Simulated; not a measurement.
# C2F4 (tetrafluoroethylene): CAM-B3LYP-D4/Sapporo-TZP (density fitting with cc-pVTZ-jkfit, accuracy low)

Aim: the energy change on altering one bond length of C2F4 (tetrafluoroethylene) at CAM-B3LYP-D4/Sapporo-TZP (density fitting with cc-pVTZ-jkfit, accuracy low), from 2 runs. 

Program for the calculation: unnamed code.

4 further runs of the same task are left out: 2 for a known fault of the program, 2 set aside as unsound or not needed.

**Experimental background.**

Tetrafluoroethylene, C₂F₄: measured energies and geometry of the free molecule

These values for gaseous C₂F₄ come from reference works. Dissociative photoionization gives 0 K onsets of 13.717 ± 0.007 eV for CF₃⁺ + CF, 13.740 ± 0.01 eV for CF⁺ + CF₃ and 14.16 ± 0.04 eV for CF₂⁺ + CF₂ [1]. The first two channels differ only in which fragment carries the charge, so their separation of 0.023 eV is the difference between the ionization energies of CF and CF₃. The 0 K onset for CF⁺ + CF₂ + F is 17.39 ± 0.06 eV [1]. It lies 3.65 eV above that for CF⁺ + CF₃, which corresponds to the energy needed to remove F from CF₃. Loss of F from excited states, giving C₂F₃⁺, sets in at 15.88 ± 0.03 eV [1]; this onset is better taken as an upper limit to the ground-state reaction energy than as that energy itself.

The first ionization potential is 10.12 eV [2], close to the well-known adiabatic value. A vertical energy calculated at the neutral geometry lies higher, because the C=C bond lengthens on ionization.

The C–F bond length from gas electron diffraction is 1.319 Å [5]. The F–C–F angle is given as 112.4° [4] and as 114° [3]; the latter is an older, rounded value, and the former is preferred.

The compiled formation enthalpies are doubtful. They are −155.5 kcal/mol at 298.15 K and −154.68 kcal/mol at 0 K [7], and −650.6 kJ/mol [6], which is the 298.15 K value in other units and not independent support. All are old and not negative enough: the usual room-temperature value is now about −675 kJ/mol.

Sources

[1] a printed reference work, on dissociative photoionization thermochemistry of fluorinated ethenes
[2] a printed reference work, on ionization potentials of molecular species
[3] a printed reference work, on bond angles and electron pair repulsion in molecules
[4] a printed reference work, on molecular geometry and bond angles from electron pair domains
[5] a printed reference work, on gas-phase molecular structures of organic and organometallic molecules
[6] a printed reference work, on thermochemistry of gases and solids in plasma processing
[7] a printed reference work, on thermochemical properties of small carbon compounds

This is context; the session makes no direct comparison.

### Step 1. Starting point

The species is C2F4 (6 atoms), meant as a singlet with charge 0. SMILES: `FC(F)=C(F)F`. Geometry: relaxed at PBE0-D4/def2-TZVP.

Bond lengths: F1–C2 1.310 Å, C2–F3 1.310 Å, C2–C4 1.320 Å, C4–F5 1.310 Å, C4–F6 1.310 Å. Angles: F1–C2–F3 113.3°, F1–C2–C4 123.4°, F3–C2–C4 123.4°, C2–C4–F5 123.4°, C2–C4–F6 123.4°, F5–C4–F6 113.3°.

### Step 2. Energy and forces at CAM-B3LYP-D4/Sapporo-TZP (density fitting with cc-pVTZ-jkfit, accuracy low)

The input, in.yaml:

```yaml
crystal:
  periodic: [false, false, false]
  atoms:
    - symbol: F
      position_ang: [1.169200, -1.134500, -0.708000]
    - symbol: C
      position_ang: [0.202500, -0.640200, 0.025700]
    - symbol: F
      position_ang: [-0.337500, -1.520600, 0.832300]
    - symbol: C
      position_ang: [-0.188400, 0.618800, -0.041100]
    - symbol: F
      position_ang: [0.351500, 1.499300, -0.847600]
    - symbol: F
      position_ang: [-1.155200, 1.113100, 0.692600]
basis:
  gaussian: {orbitals: Sapporo-TZP.json, fitting: {mean_field: cc-pVTZ-jkfit}}
output: {forces: true, orbitals: {seedname: orbitals}}
accuracy: low
hamiltonian: {xc: {name: CAM-B3LYP}, dispersion: d4}
```

The basis set Sapporo-TZP is read from a file made from the Basis Set Exchange's data (not shown).

Run with:

```sh
$ dft run in.yaml --threads 1 --pin off --max-ram 2610MiB --events-out events.jsonl --progress --plain --runs-dir runs
```

Output:

```text
Warning: RAYON_NUM_THREADS=1 ignored (pool sized by the plan → 1); use --threads N
Functional definition: CAM-B3LYP
  name "CAM-B3LYP"
  parameter alpha = 0.19
  parameter beta = 0.46
  parameter omega = 0.33/bohr
  parameter ac = 0.81
  exchange = (1 - alpha - beta)*b88_x + beta*b88_x_sr(omega) + alpha*exact_x + beta*exact_x_lr(omega)
  correlation = (1 - ac)*vwn5_c + ac*lyp_c
474 factors; integrals over basis functions are off by at most 5.2e-1 eV
474 factors; integrals over basis functions are off by at most 4.2e-7 eV
mean field evaluation 1: about -12938.4102 eV, gradient 3.7e1 eV
mean field evaluation 2: about -12938.1887 eV, gradient 4.0e1 eV
mean field evaluation 4: about -12940.1172 eV, gradient 6.6e-1 eV
mean field evaluation 8: about -12940.1214 eV, gradient 4.2e-3 eV
mean field -12940.12140664 eV, -475.5406905647 hartree, gradient 6.0e-5 eV, S^2 0.000000; 0 other end points of the search recorded, 0 dependent functions left out
the calculation of the forces begins
reference -12940.12148553 eV, -475.5406934637 hartree; 24, 24 occupied and 156, 156 virtual orbitals, 474 factors
Total energy: -12940.19596141 eV, -475.5434304019 hartree
Atom 0 at     1.169200    -1.134500    -0.708000 Å, force     0.071119    -0.041574    -0.051955 eV/Å
Atom 1 at     0.202500    -0.640200     0.025700 Å, force    -0.139126     0.443587    -0.022712 eV/Å
Atom 2 at    -0.337500    -1.520600     0.832300 Å, force    -0.035638    -0.067376     0.056457 eV/Å
Atom 3 at    -0.188400     0.618800    -0.041100 Å, force     0.135847    -0.442095     0.025107 eV/Å
Atom 4 at     0.351500     1.499300    -0.847600 Å, force     0.036737     0.067610    -0.057674 eV/Å
Atom 5 at    -1.155200     1.113100     0.692600 Å, force    -0.068939     0.039847     0.050776 eV/Å
Dipole moment:     0.000090    -0.000045    -0.000066 e Å
```

Run time: 6.9 s. Hardware: 1 thread of AMD EPYC 7R43 (Zen 3), shared host; peak memory 0.35 GiB.

### Step 3. The distorted shape

Changes to in.yaml since step 2:

```diff
@@ -4,3 +4,3 @@
     - symbol: F
-      position_ang: [1.169200, -1.134500, -0.708000]
+      position_ang: [1.362552, -1.233366, -0.854749]
     - symbol: C
```

The basis set Sapporo-TZP is read from a file made from the Basis Set Exchange's data (not shown).

Run with:

```sh
$ dft run in.yaml --threads 1 --pin off --max-ram 2610MiB --events-out events.jsonl --progress --plain --runs-dir runs
```

Output, cut to the lines that bear on the results:

```text
Warning: RAYON_NUM_THREADS=1 ignored (pool sized by the plan → 1); use --threads N
[... 2 set-up lines as earlier in the session ...]
[...]
474 factors; integrals over basis functions are off by at most 5.3e-1 eV
474 factors; integrals over basis functions are off by at most 4.2e-7 eV
[...]
mean field -12939.15819951 eV, -475.5052933557 hartree, gradient 4.2e-5 eV, S^2 0.000000; 0 other end points of the search recorded, 0 dependent functions left out
[...]
reference -12939.15827732 eV, -475.5052962149 hartree; 24, 24 occupied and 156, 156 virtual orbitals, 474 factors
Total energy: -12939.23175979 eV, -475.5079966461 hartree
Atom 0 at     1.362552    -1.233366    -0.854749 Å, force    -4.236694     2.245854     3.188368 eV/Å
Atom 1 at     0.202500    -0.640200     0.025700 Å, force     2.875137    -1.949938    -2.017939 eV/Å
Atom 2 at    -0.337500    -1.520600     0.832300 Å, force     0.646101     0.218306    -0.678573 eV/Å
Atom 3 at    -0.188400     0.618800    -0.041100 Å, force     0.708574    -0.205168    -0.591302 eV/Å
Atom 4 at     0.351500     1.499300    -0.847600 Å, force    -0.154292    -0.131692     0.189164 eV/Å
Atom 5 at    -1.155200     1.113100     0.692600 Å, force     0.161175    -0.177362    -0.089718 eV/Å
Dipole moment:    -0.174235     0.130272     0.118103 e Å
```

It took 6.9 s on 1 thread of AMD EPYC 7R43 (Zen 3), shared host; peak memory 0.36 GiB.

### Step 4. Outcome

Level: CAM-B3LYP-D4/Sapporo-TZP (density fitting with cc-pVTZ-jkfit, accuracy low).

| quantity | value |
| --- | --- |
| first shape: total energy | -475.54343 Eh |
| first shape: dipole moment | 0.00 D |
| first shape: HOMO energy | -8.94 eV |
| first shape: LUMO energy | 2.07 eV |
| first shape: HOMO–LUMO gap | 11.01 eV |
| first shape: dispersion energy | -7.19 kJ/mol |
| first shape: largest force on an atom | 0.465 eV/Å |
| distorted shape: total energy | -475.50800 Eh |
| distorted shape: dipole moment | 1.19 D |
| distorted shape: HOMO energy | -9.58 eV |
| distorted shape: LUMO energy | 0.41 eV |
| distorted shape: HOMO–LUMO gap | 9.99 eV |
| distorted shape: dispersion energy | -7.09 kJ/mol |
| distorted shape: largest force on an atom | 5.758 eV/Å |
| energy change with the F1–C2 bond stretched from 1.310 to 1.573 Å | 0.964 eV |

**Reading.** With the F1–C2 bond stretched from 1.310 to 1.573 Å the energy rises by 0.96 eV (22.2 kcal/mol). The first shape isn't relaxed at this level, so the change isn't measured from a minimum. The largest force (first shape) is 0.47 eV/Å: the shape isn't a stationary point for this species at this level. Mulliken charges (first shape) run from -0.10 on F6 to +0.20 on C4; they depend strongly on the basis. The accuracy setting (first shape) is loose, so the last digits carry no meaning. Mulliken charges (distorted shape) run from -0.23 on F1 to +0.23 on C4; they depend strongly on the basis. The accuracy setting (distorted shape) is loose, so the last digits carry no meaning.
